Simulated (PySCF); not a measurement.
# AgH (SMILES [AgH]) at FCI/STO-3G

Aim: the vertical ionisation energy of AgH at FCI/STO-3G, from 2 runs. The job is set up through a Python script.

The results are computed with PySCF 2.14.0.

9 further runs of the same task are left out: 1 that didn't finish, 8 set aside as unsound or not needed.

**Experimental background.**

Molecular spectroscopy gives the constants of the ¹Σ⁺ ground state. A compiled set has an equilibrium bond length rₑ of 1.618 Å, a rotational constant Bₑ of 6.449 cm⁻¹ and a harmonic frequency ωₑ of 1760 cm⁻¹ [3]. The bond length and the rotational constant agree with each other for the ordinary hydrogen isotope and amount to a single test of the geometry. The frequency is the harmonic one, to be set beside a calculated harmonic value and not beside an anharmonic fundamental.

Ultraviolet spectroscopy is the basis of another compiled equilibrium distance, 1.617 Å [4]. A third reference work gives the bond length as 1.61 Å [1].

Spectroscopy also characterises the excited A ¹Σ⁺ state, for which the compiled constants are rₑ = 1.64 Å and ωₑ = 1663 cm⁻¹ [3]. Excitation thus lengthens the bond by about 0.02 Å and lowers the harmonic frequency by 97 cm⁻¹.

For the energy of the bond, the compiled dissociation energies are 53 ± 2 kcal/mol [1] and, from the ground state, 53.2 ± 1.5 kcal/mol [2]. They probably refer to dissociation from the lowest vibrational level. In that case the calculated depth of the potential well must be reduced by the zero-point energy, about 2.5 kcal/mol, before it is compared with them; this correction is larger than either stated uncertainty.

Sources

[1] a printed reference work, on relativistic effects in heavy metal hydrides and dimers
[2] a printed reference work, on bonding in diatomic transition metal molecules
[3] a printed reference work, on spectroscopic constants of diatomic molecules
[4] a printed reference work, on gas-phase structures of small inorganic molecules

The runs below aren't set against these values.

## Step 1: The system as given

The species is AgH (2 atoms), meant as a singlet with charge 0. As SMILES, `[AgH]`. Geometry: the measured bond length.

Bond lengths: Ag1–H2 1.618 Å.

## Step 2: The energy at FCI/STO-3G

Contents of input.py:

```python
from pyscf import gto, scf, mcscf
from pyscf import fci

molecule = gto.M(
    atom=[
    ('Ag', (0.000000, 0.000000, 0.000000)),
    ('H', (0.000000, 0.000000, 1.618100)),
],
    spin=0,
    charge=0,
    verbose=3,
    basis='sto-3g',
    max_memory=1860,
)

mf = scf.RHF(molecule)
mf.conv_tol = 1e-10
mf.kernel()
if not mf.converged:
    mf = mf.newton().run(mf.mo_coeff, mf.mo_occ)

cas = mcscf.CASCI(mf, mf.mo_coeff.shape[-1] - 14, (molecule.nelec[0] - 14, molecule.nelec[1] - 14))  # full CI above the frozen core
cas.fcisolver = fci.direct_spin0.FCI(molecule)  # even spin states alone
cas.kernel()
print('<S^2> = %.4f' % cas.fcisolver.spin_square(cas.ci, cas.ncas, cas.nelecas)[0])
e_final = cas.e_tot
print('Final energy', e_final)
```

Run with:

```sh
OMP_NUM_THREADS=1 python input.py
```

Output:

```text
converged SCF energy = -5147.05312962871
CASCI E = -5147.13897942171  E(CI) = -149.583910695580  S^2 = 0.0000000
<S^2> = 0.0000
Final energy -5147.138979421712
```

Run time: 22 s. Hardware: 1 thread of Arm Neoverse V1, shared host; peak memory 0.34 GiB.

## Step 3: The doublet cation at the same level

Contents of run.py:

```python
from pyscf import gto, scf, mcscf

system = gto.Mole()
system.atom = '''
Ag     0.000000     0.000000     0.000000
H      0.000000     0.000000     3.057766
'''
system.verbose = 3
system.basis = 'sto-3g'
system.max_memory = 1860
system.charge = 1
system.unit = 'bohr'
system.spin = 1
system.build()

hf = scf.ROHF(system)
hf.conv_tol = 1e-10
hf.kernel()
if not hf.converged:
    hf = hf.newton().run(hf.mo_coeff, hf.mo_occ)

cas = mcscf.CASCI(hf, hf.mo_coeff.shape[-1] - 14, (system.nelec[0] - 14, system.nelec[1] - 14))  # full CI above the frozen core
cas.fix_spin_(ss=0.75)
cas.kernel()
e_tot = cas.e_tot
print('E = %.10f Eh' % e_tot)
```

Run with:

```sh
OMP_NUM_THREADS=1 python run.py
```

Output:

```text
converged SCF energy = -5146.91309932597
CASCI E = -5146.95332198343  E(CI) = -149.398383321479  S^2 = 0.7500000
E = -5146.9533219834 Eh
```

Run time: 73 s. Hardware: 1 thread of Arm Neoverse V1, shared host; peak memory 0.56 GiB.

## Step 4: Results

At FCI/STO-3G, 14 core orbitals frozen:

| quantity | value |
| --- | --- |
| singlet AgH: total energy | -5147.13898 Eh |
| singlet AgH: dipole moment (Hartree–Fock density) | 1.96 D |
| singlet AgH: HOMO energy (Hartree–Fock orbitals) | -5.51 eV |
| singlet AgH: LUMO energy (Hartree–Fock orbitals) | 4.62 eV |
| singlet AgH: HOMO–LUMO gap (Hartree–Fock orbitals) | 10.12 eV |
| singlet AgH: correlation energy (14 core orbitals frozen) | -85.8 mEh |
| doublet cation: total energy | -5146.95332 Eh |
| doublet cation: correlation energy (14 core orbitals frozen) | -40.2 mEh |
| vertical ionisation energy (to the doublet cation) | 5.052 eV |

What this shows: Removing an electron at fixed nuclei costs 5.05 eV (117 kcal/mol). In a minimal basis such a difference can be off by several eV, whatever the method. Relativity is left out (singlet AgH) although the molecule holds a heavy atom. Relativity is left out (doublet cation) although the molecule holds a heavy atom.
